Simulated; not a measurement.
# PO (Phosphorus monoxide): UCCSDT/STO-3G

What is the vertical doublet–quartet gap of PO (Phosphorus monoxide) at UCCSDT/STO-3G? 

Program for the calculation: unnamed code.

36 further runs of the same task are left out: 5 that didn't finish, 31 set aside as unsound or not needed.

**Experimental background.**

Q: How long is the bond?
A: Ultraviolet spectroscopy gives an equilibrium length $r_e = 1.4759$ Å [6]. An older compiled distance is $147.4$ pm [5]. Another old value, $1.449$ Å [4], is too short: it disagrees with the rotational constant below, whereas $1.4759$ Å fits it.

Q: What is the rotational constant?
A: For $^{31}\mathrm{P}^{16}\mathrm{O}$ in its $X\,^2\Pi$ ground state, the compiled $B_e$ is $0.7337$ cm$^{-1}$ [1].

Q: How far is the ground state split?
A: The two components of $X\,^2\Pi$ lie $223.8$ cm$^{-1}$ apart, an old value read from the heads of electronic bands [8].

Q: How strongly does PO bind an electron?
A: Compiled electron affinities of the neutral radical are $1.092$ eV [3] and $1.11$ eV [2], the latter being the older value. Spin-orbit coupling lowers neutral PO by half the doublet splitting, so a calculation without it overestimates the affinity by roughly $0.01$ eV on this account.

Q: How strong is the bond?
A: The compiled bond energy is $141$ kcal/mol [7]. Zero-point vibration takes up roughly $2$ kcal/mol of the well depth, so a static calculation should give a larger figure than a dissociation energy counted from the lowest vibrational level.

Sources

[1] a printed reference work, on spectroscopic constants of diatomic molecules
[2] a printed reference work, on molecular dipole moments, polarizabilities and electron affinities
[3] a printed reference work, on electron affinities of atoms and small molecules
[4] a printed reference work, on dissociation energies and lengths of chemical bonds
[5] a printed reference work, on bond energies and lengths of gaseous monoxides
[6] a printed reference work, on gas-phase molecular structures of inorganic molecules
[7] a printed reference work, on lone pairs, electronegativity and diatomic bond energies
[8] a printed reference work, on spectroscopic constants of diatomic molecules

The runs below aren't set against these values.

## Step 1: The molecule

PO: 2 atoms, total charge 0, spin state doublet. SMILES: `O=[P]`. Geometry: relaxed at PBE0-D4/def2-TZVP.

Bond lengths: O1–P2 1.474 Å.

## Step 2: The energy at UCCSDT/STO-3G

The input, run.yaml:

```yaml
crystal:
  periodic: [false, false, false]
  atoms:
    - {symbol: O, position_ang: [0.000000, -0.000000, -0.009450]}
    - {symbol: P, position_ang: [-0.000000, 0.000000, 1.464540]}
basis:
  gaussian:
    orbitals: STO-3G
magnetization:
  spin_polarized: true
  initial_magnetization: 1
correlation:
  method: ccsdt
  frozen_orbitals: {O: 1, P: 5}
accuracy: high
scf:
  omitted_lower_state_checks: [cluster_reference, increment]
```

Command:

```sh
$ dft run run.yaml --threads 1 --pin off --max-ram 3480MiB --events-out events.jsonl --progress --plain --runs-dir runs
```

What it wrote:

```text
Warning: RAYON_NUM_THREADS=1 ignored (pool sized by the plan → 1); use --threads N
[... 17 lines left out ...]
6 core orbitals not correlated: weight in the atoms' cores, before any rotation towards them, 1.000 or more for the frozen orbitals, at most 0.000 for the correlated occupied ones
[... 35 lines left out ...]
Total energy: -11178.56282449 eV, -410.8046066981 hartree
Checks for a lower state left out: cluster_reference, increment
```

It took 0.95 s on 1 thread of Intel Xeon Platinum 8488C (Sapphire Rapids), shared host.

## Step 3: The quartet at the same level

The input, input.yaml:

```yaml
crystal:
  periodic: [false, false, false]
  atoms:
    - {symbol: O, position_ang: [0.000000, -0.000000, -0.009450]}
    - {symbol: P, position_ang: [-0.000000, 0.000000, 1.464540]}
basis:
  gaussian:
    orbitals: STO-3G
magnetization:
  spin_polarized: true
  initial_magnetization: 3
correlation:
  method: ccsdt
  frozen_orbitals: {O: 1, P: 5}
accuracy: high
scf:
  omitted_lower_state_checks: [cluster_reference, increment]
```

Command:

```sh
$ dft run input.yaml --threads 1 --pin off --max-ram 3480MiB --events-out events.jsonl --progress --plain --runs-dir runs
```

What it wrote:

```text
Warning: RAYON_NUM_THREADS=1 ignored (pool sized by the plan → 1); use --threads N
Functional definition: HF
  name "HF"
  exchange = exact_x
  correlation = 0
these checks for a lower state are left out or cut short: cluster_reference, increment
224 factors; integrals over basis functions are off by at most 1.2e-8 eV
mean field evaluation 1: about -11171.1501 eV, gradient 6.2e0 eV
mean field evaluation 2: about -11171.2031 eV, gradient 6.2e0 eV
mean field evaluation 4: about -11171.7191 eV, gradient 1.8e0 eV
mean field evaluation 8: about -11171.9082 eV, gradient 8.0e-4 eV
mean field evaluation 16: about -11172.0442 eV, gradient 9.7e-1 eV
mean field evaluation 32: about -11171.1501 eV, gradient 6.2e0 eV
mean field evaluation 64: about -11173.4105 eV, gradient 1.3e0 eV
mean field -11173.43065677 eV, -410.6160030131 hartree, gradient 4.2e-8 eV, S^2 3.758586; 9 other end points of the search recorded, 0 dependent functions left out
6 core orbitals not correlated: weight in the atoms' cores, before any rotation towards them, 1.000 or more for the frozen orbitals, at most 0.000 for the correlated occupied ones
reference -11173.43065677 eV, -410.6160030131 hartree; 7, 4 occupied and 1, 4 virtual orbitals, 224 factors
second order -0.56272419 eV of doubles, -0.00000000 eV of singles
cycle   1  -0.69259578 eV  change   -1.3e-1 eV  update   4.0e-2
cycle   2  -0.80034269 eV  change   -1.1e-1 eV  update   2.0e-2
cycle   3  -0.81406361 eV  change   -1.4e-2 eV  update   6.1e-3
cycle   4  -0.81597975 eV  change   -1.9e-3 eV  update   2.7e-3
cycle   5  -0.81630607 eV  change   -3.3e-4 eV  update   1.2e-3
cycle   6  -0.81657657 eV  change   -2.7e-4 eV  update   5.2e-4
cycle   7  -0.81700275 eV  change   -4.3e-4 eV  update   1.4e-4
cycle   8  -0.81699145 eV  change    1.1e-5 eV  update   4.3e-5
cycle   9  -0.81697782 eV  change    1.4e-5 eV  update   2.1e-5
cycle  10  -0.81698371 eV  change   -5.9e-6 eV  update   8.3e-6
cycle  11  -0.81698356 eV  change    1.4e-7 eV  update   2.9e-6
cycle  12  -0.81698300 eV  change    5.6e-7 eV  update   9.3e-7
cycle  13  -0.81698298 eV  change    1.6e-8 eV  update   2.7e-7
cycle  14  -0.81698317 eV  change   -1.9e-7 eV  update   1.1e-7
cycle  15  -0.81698312 eV  change    5.0e-8 eV  update   4.8e-8
cycle  16  -0.81698310 eV  change    2.5e-8 eV  update   1.8e-8
cycle  17  -0.81698310 eV  change   -5.6e-9 eV  update   1.2e-8
cycle  18  -0.81698291 eV  change    2.0e-7 eV  update   4.3e-8
cycle  19  -0.81698284 eV  change    7.0e-8 eV  update   1.7e-8
cycle  20  -0.81698282 eV  change    1.7e-8 eV  update   6.6e-9
cycle  21  -0.81698282 eV  change  -9.0e-10 eV  update   3.2e-9
cycle  22  -0.81698282 eV  change   -1.1e-9 eV  update   1.4e-9
cycle  23  -0.81698282 eV  change  -5.3e-11 eV  update  6.3e-10
Total energy: -11174.24763959 eV, -410.6460265780 hartree
Checks for a lower state left out: cluster_reference, increment
```

It took 0.38 s on 1 thread of Intel Xeon Platinum 8488C (Sapphire Rapids), shared host.

## Step 4: Outcome

Level: UCCSDT/STO-3G, 6 core orbitals frozen.

```
                                            quantity          value
                               doublet: total energy  -410.80461 Eh
doublet: correlation energy (6 core orbitals frozen)     -107.3 mEh
          doublet: ⟨S²⟩ of the reference determinant          1.306
                              doublet: T1 diagnostic          0.104
                               quartet: total energy  -410.64603 Eh
quartet: correlation energy (6 core orbitals frozen)      -30.0 mEh
          quartet: ⟨S²⟩ of the reference determinant          3.759
                              quartet: T1 diagnostic          0.012
    vertical energy of the quartet above the doublet       4.315 eV
```

**Reading.** At this shape the quartet lies 4.32 eV (416 kJ/mol) above the doublet. In a minimal basis such a difference can be off by several eV, whatever the method. ⟨S²⟩ (doublet) is 1.31 where a pure doublet has 0.75: the reference is spin-contaminated. The T1 diagnostic (doublet) of 0.104 is above the customary mark for such species, so a single reference may not serve.
